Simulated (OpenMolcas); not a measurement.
**TlCl (SMILES [Cl][Tl]) at 6 levels**

Wanted: a comparison of 6 runs (HF/def2-TZVPP, B2PLYP/def2-TZVPP, B3LYP/def2-TZVPP, PBE/def2-TZVPP, revPBE/def2-TZVPP, MP2/def2-TZVPP) of TlCl. 

The results are computed with OpenMolcas 26.06.

1 further run of the same task is left out (set aside as unsound or not needed).

**Experimental background.**

Thallium monochloride, TlCl, as a free molecule

Gaseous TlCl is a closed-shell diatomic in which thallium(I) keeps its 6s pair and is bound to chlorine by a largely ionic bond. In the $X\,^1\Sigma^+$ ground state, compiled spectroscopic constants give an equilibrium bond length $r_e = 2.485$ Å, a rotational constant $B_e = 0.0914\ \mathrm{cm^{-1}}$ and a harmonic frequency $\omega_e = 283.7\ \mathrm{cm^{-1}}$ [1]. The length and the rotational constant are consistent with each other for $^{205}\mathrm{Tl}^{35}\mathrm{Cl}$.

The polarity of the bond shows in the dipole moment, compiled as $4.44 \pm 0.09$ D [7]; this is an older value, and later measurements give about 4.54 D. It shows also in the $^{35}\mathrm{Cl}$ quadrupole coupling, $eQq/h = -15.8$ MHz from microwave hyperfine structure [6], far smaller in magnitude than in covalent $\mathrm{Cl_2}$. Another compilation gives the same magnitude without regard to sign [5].

For the strength of the bond, reference works give $D_0 = 369\ \mathrm{kJ\,mol^{-1}}$ for $^{205}\mathrm{Tl}^{35}\mathrm{Cl}$ [2], a dissociation energy of $364\ \mathrm{kJ\,mol^{-1}}$ [4], and a rounded 3.8 eV [3], which is compatible with both. Spin-orbit coupling is decisive here: it lowers the free thallium atom by roughly 0.6 eV relative to its multiplet average, so a calculation without it overestimates the dissociation energy by an amount of that order.

In the ultraviolet, the molecule has an absorption maximum at 251.9 nm [3], which is a band position and not an adiabatic excitation energy.

Sources

[1] a printed reference work, on spectroscopic constants of diatomic molecules
[2] a printed reference work, on Group 13 diatomic hydrides and halides
[3] a printed reference work, on molecular absorption spectrometry of diatomic metal halides
[4] a printed reference work, on melting points, boiling points and bond dissociation energies
[5] a printed reference work, on nuclear quadrupole coupling in diatomic halides
[6] a printed reference work, on nuclear quadrupole coupling constants and chemical bonding
[7] a printed reference work, on gas-phase electric dipole moments of inorganic molecules

The runs below aren't set against these values.

### 1 The system as given

The species is TlCl (2 atoms), meant as a singlet with charge 0. As SMILES, `[Cl][Tl]`. Geometry: the measured bond length.

Bond lengths: Cl1–Tl2 2.485 Å.

### 2 Energy and forces at HF/def2-TZVPP (core potential) (run 1)

File job.input:

```
&GATEWAY
  BasLib=$CurrDir
  BasisSet
  Cl.def2-TZVPP....
  Cl1 0.000000 0.000000 0.000000 angstrom
  End of Basis
  BasisSet
  Tl.def2-TZVPP....
  Tl2 0.000000 0.000000 2.484826 angstrom
  End of Basis

&SEWARD

&SCF
  Thresholds=1e-10 1e-07 1e-07 1e-05
  PrOrbitals=0

&ALASKA
```

The basis set def2-TZVPP is read from a file made from the Basis Set Exchange's data (not shown).

Launch:

```
$ export MOLCAS_MEM=1860
$ pymolcas job.input > job.log
```

What it wrote:

```text
--- Start Module: gateway ---
[...]
--- Stop Module: gateway /rc=_RC_ALL_IS_WELL_ ---
[...]
      Basis functions           92
[...]
--- Start Module: scf ---
[...]
       Convergence after  14 Iterations
[...]
::    Total SCF energy                               -631.1079180562
[...]
      Total spin, S                                     0.0000000000
[...]
      Total electronic charge=   38.000000
      Total            charge=   -0.000000
[...]
      Dipole Moment (debye):
      Origin of the operator (angstrom)=    0.0000    0.0000    2.1227
                   X= -1.2382E-15               Y= -1.0875E-15               Z=  4.6408E+00           Total=  4.6408E+00
      Quadrupole Moment (debye*angstrom):
[...]
--- Stop Module: scf /rc=_RC_ALL_IS_WELL_ ---
[...]
--- Start Module: alaska ---
[...]
 *              Molecular gradients               *
 **************************************************
  Irreducible representation: a
 ------------------------------------------------------------------------------------------
                              X                       Y                       Z
 ------------------------------------------------------------------------------------------
  CL1               1.59698587552243E-15    1.00297544721007E-15    8.42485057153652E-03
  TL2              -1.59698587552243E-15   -1.00297544721007E-15   -8.42485057155784E-03
 ------------------------------------------------------------------------------------------
--- Stop Module: alaska /rc=_RC_ALL_IS_WELL_ ---
[...]
```

It took 6.6 s on 1 thread of Arm Neoverse V2, shared host; peak memory 0.51 GiB.

### 3 The energy at B2PLYP/def2-TZVPP (core potential) (run 2)

File run.inp:

```
* ClTl Kohn-Sham DFT
&GATEWAY
BasLib=$CurrDir
Coord
2
angstrom
Cl       0.000000       0.000000       0.000000
Tl       0.000000       0.000000       2.484826
Basis=def2-TZVPP
Group=NoSym
&SEWARD
GridInput
Grid=UltraFine
End of Grid
&SCF
KSDFT=B2PLYP_SCF
Thresholds=1e-10 1e-07 1e-07 1e-05
PrOrbitals=1 2
&MBPT2
Frozen=9
```

The basis set def2-TZVPP is read from a file made from the Basis Set Exchange's data (not shown).

Launch:

```
$ export MOLCAS_MEM=1860
$ pymolcas run.inp > run.log
```

What it wrote:

```text
--- Start Module: gateway ---
[...]
--- Stop Module: gateway /rc=_RC_ALL_IS_WELL_ ---
[...]
      Basis functions           92
[...]
--- Start Module: scf ---
[...]
       Convergence after  13 Iterations
[...]
::    Total KS-DFT energy                            -632.2792550122
[...]
      Total spin, S                                     0.0000000000
[...]
      Total electronic charge=   38.000000
      Total            charge=   -0.000000
[...]
      Dipole Moment (debye):
      Origin of the operator (angstrom)=    0.0000    0.0000    2.1227
                   X= -4.7524E-15               Y= -1.6579E-15               Z=  4.5194E+00           Total=  4.5194E+00
      Quadrupole Moment (debye*angstrom):
[...]
--- Stop Module: scf /rc=_RC_ALL_IS_WELL_ ---
[...]
--- Start Module: mbpt2 ---
[...]
 ###    WARNING: MP2 implementation intended for RHF references only         ###
 ###############################################################################
MBPT2 WARNING: Reference function according to RunFile:KS-DFT
I'll assume you know what you're doing and continue
WARNING!
Default frozen orbitals as non valence orbitals is overwritten by user input.
Default values:   5
[...]
       Reference weight ( Cref**2 )         =        0.78911
::    Total MBPT2 energy                             -632.9385089862
[...]
      Total MBPT2 calculations                           0.12      0.15
--- Stop Module: mbpt2 /rc=_RC_ALL_IS_WELL_ ---
[...]
```

Run time: 8.7 s. Hardware: 1 thread of Arm Neoverse V2, shared host; peak memory 0.51 GiB.

Run 3 isn't shown in full; the table further down has it.

### 4 Energy and gradient at PBE/def2-TZVPP (core potential) (run 4)

File run.inp:

```
* ClTl Kohn-Sham DFT
>>> EXPORT MOLCAS_PRINT=2
&GATEWAY
BASLIB = $CurrDir
COORD
2
angstrom
Cl       0.000000       0.000000       0.000000
Tl       0.000000       0.000000       2.484826
BASIS = def2-TZVPP
GROUP = NoSym
&SEWARD
GRIDINPUT
Grid=UltraFine
End of Grid
&SCF
KSDFT = PBE
THRESHOLDS = 1e-10 1e-07 1e-07 1e-05
PRORBITALS = 1 1
&ALASKA
```

The basis set def2-TZVPP is read from a file made from the Basis Set Exchange's data (not shown).

Launch:

```
$ export MOLCAS_MEM=1860
$ pymolcas run.inp > run.log
```

What it wrote:

```text
--- Start Module: gateway ---
[...]
--- Stop Module: gateway /rc=_RC_ALL_IS_WELL_ ---
[...]
      Basis functions           92
[...]
--- Start Module: scf ---
[...]
       Convergence after  16 Iterations
[...]
::    Total KS-DFT energy                            -632.6601144326
[...]
      Total spin, S                                     0.0000000000
[...]
      Total electronic charge=   38.000000
      Total            charge=   -0.000000
[...]
      Dipole Moment (debye):
      Origin of the operator (angstrom)=    0.0000    0.0000    2.1227
                   X=  1.9980E-15               Y=  2.0991E-15               Z=  4.0935E+00           Total=  4.0935E+00
      Quadrupole Moment (debye*angstrom):
[...]
--- Stop Module: scf /rc=_RC_ALL_IS_WELL_ ---
[...]
--- Start Module: alaska ---
[...]
 *              Molecular gradients               *
 **************************************************
  Irreducible representation: a
 ------------------------------------------------------------------------------------------
                              X                       Y                       Z
 ------------------------------------------------------------------------------------------
  CL1               8.85547990739110E-16    1.71041855513939E-15    6.42651130681315E-03
  TL2              -8.82769310839569E-16   -1.71212620096141E-15   -6.42651130681315E-03
 ------------------------------------------------------------------------------------------
--- Stop Module: alaska /rc=_RC_ALL_IS_WELL_ ---
[...]
```

It took 13 s on 1 thread of Arm Neoverse V2, shared host; peak memory 0.51 GiB.

Run 5 isn't shown in full; the table further down has it.

### 5 The energy at MP2/def2-TZVPP (core potential) (run 6)

File run.input:

```
&GATEWAY
BasLib=$CurrDir
BasisSet
Cl.def2-TZVPP....
Cl1 0.000000 0.000000 0.000000 angstrom
End of Basis
BasisSet
Tl.def2-TZVPP....
Tl2 0.000000 0.000000 2.484826 angstrom
End of Basis
&SEWARD
&SCF
Thresholds=1e-10 1e-07 1e-07 1e-05
PrOrbitals=0
&MBPT2
Frozen=9
```

The basis set def2-TZVPP is read from a file made from the Basis Set Exchange's data (not shown).

Launch:

```
$ export MOLCAS_MEM=1860
$ pymolcas run.input > run.log
```

What it wrote:

```text
--- Start Module: gateway ---
[...]
--- Stop Module: gateway /rc=_RC_ALL_IS_WELL_ ---
[...]
      Basis functions           92
[...]
--- Start Module: scf ---
[...]
       Convergence after  14 Iterations
[...]
::    Total SCF energy                               -631.1079180562
[...]
      Total spin, S                                     0.0000000000
[...]
      Total electronic charge=   38.000000
      Total            charge=   -0.000000
[...]
      Dipole Moment (debye):
      Origin of the operator (angstrom)=    0.0000    0.0000    2.1227
                   X= -1.2382E-15               Y= -1.0875E-15               Z=  4.6408E+00           Total=  4.6408E+00
      Quadrupole Moment (debye*angstrom):
[...]
--- Stop Module: scf /rc=_RC_ALL_IS_WELL_ ---
[...]
--- Start Module: mbpt2 ---
[...]
WARNING!
Default frozen orbitals as non valence orbitals is overwritten by user input.
Default values:   5
[...]
       Reference weight ( Cref**2 )         =        0.84890
::    Total MBPT2 energy                             -631.6594199823
[...]
      Total MBPT2 calculations                           0.13      0.16
--- Stop Module: mbpt2 /rc=_RC_ALL_IS_WELL_ ---
[...]
```

Run time: 4.2 s. Hardware: 1 thread of Arm Neoverse V2, shared host; peak memory 0.51 GiB.

### 6 Overview of the runs

```
run                               level      task  frozen core orbitals  energy (Eh)  dipole moment (D) of the reference  HOMO energy (eV)  LUMO energy (eV)  wall time
  1      HF/def2-TZVPP (core potential)  gradient                     –  -631.107918                                4.64             -9.73              0.46      6.6 s
  2  B2PLYP/def2-TZVPP (core potential)    energy                     9  -632.457254                                4.52             -8.32             -0.95      8.7 s
  3   B3LYP/def2-TZVPP (core potential)  gradient                     –  -632.891888                                4.30             -7.29             -2.03       14 s
  4     PBE/def2-TZVPP (core potential)  gradient                     –  -632.660114                                4.09             -6.42             -2.39       13 s
  5  revPBE/def2-TZVPP (core potential)  gradient                     –  -632.813187                                4.13             -6.34             -2.29       14 s
  6     MP2/def2-TZVPP (core potential)    energy                     9  -631.659420                                4.64             -9.73              0.46      4.2 s
```

### 7 Summary of results

```
                                          quantity          value
                               run 6: total energy  -631.65942 Eh
         run 6: dipole moment (mean-field density)         4.64 D
        run 6: HOMO energy (Hartree–Fock orbitals)       -9.73 eV
        run 6: LUMO energy (Hartree–Fock orbitals)        0.46 eV
      run 6: HOMO–LUMO gap (Hartree–Fock orbitals)       10.19 eV
run 6: correlation energy (9 core orbitals frozen)     -551.5 mEh
```

In words: Over runs 1, 2, 3, 4, 5 the dipole moment (its size) runs from 4.09 D (PBE/def2-TZVPP) to 4.64 D (HF/def2-TZVPP). Over runs 1, 2, 3, 4, 5 the HOMO–LUMO gap runs from 4.03 eV (PBE/def2-TZVPP) to 10.19 eV (HF/def2-TZVPP). Exact exchange widens orbital gaps. For B2PLYP the log adds the whole second-order term; the table takes 0.27 of it, as the functional is defined. Totals of different functionals can't be ranked against each other. All runs together took 59 s, the longest 14 s.
